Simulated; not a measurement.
# FSr: the cost of one run

Computed with an electronic-structure code through its Python package. The levels of theory stand in the script.

### Step 1. The system

Bond lengths: Sr1–F2 2.268 Å.

No structure file is read: the coordinates are typed or built in the script.

### Step 2. Script

File fsr.py:

```python
import warnings

import dft

warnings.simplefilter("ignore", dft.DeckWarning)

geometry_ang = [
    ("Sr", (1.134, 0.0, 0.0)),
    ("F", (-1.134, 0.0, 0.0)),
]
mol = dft.Crystal.molecule()
for symbol, xyz in geometry_ang:
    mol = mol.atom(symbol, xyz)

setup = (
    mol.calculation()
    .basis(gaussian="def2-SVP")
    .spin("collinear", total=1)
)

methods = ["mp2", "ccsd", "ccsd_t", "ccsdt_q"]
reports = [setup.correlation(m).run(threads=1, backend="cpu").report for m in methods]
print(f"Hartree-Fock reference {reports[0]['reference_energy_ev'] / 27.211386246:.6f} Ha")
best = reports[-1]["free_energy_ev"] - reports[-1]["reference_energy_ev"]
for method, each in zip(methods, reports):
    gained = each["free_energy_ev"] - each["reference_energy_ev"]
    print(f"{method:8s} total {each['free_energy_ev'] / 27.211386246:.6f} Ha  correlation {gained:9.4f} eV  ({100 * gained / best:.1f} % of the last)")
```

### Step 3. The calls as engine input

The package turns the script's settings into the engine's input (first run):

```yaml
crystal:
  periodic: [false, false, false]
  atoms:
    - { symbol: Sr, position_ang: [1.134, 0.0, 0.0] }
    - { symbol: F, position_ang: [-1.134, 0.0, 0.0] }
basis:
  gaussian:
    orbitals: def2-SVP
magnetization:
  spin_polarized: true
  initial_magnetization: 1.0
correlation:
  method: mp2
```

### Step 4. The run

Run with:

```bash
$ python fsr.py
```

Q: Estimate wall time and peak memory on 1 thread of Arm Neoverse V1, shared host.

About 44 s, with a peak of 0.54 GiB.
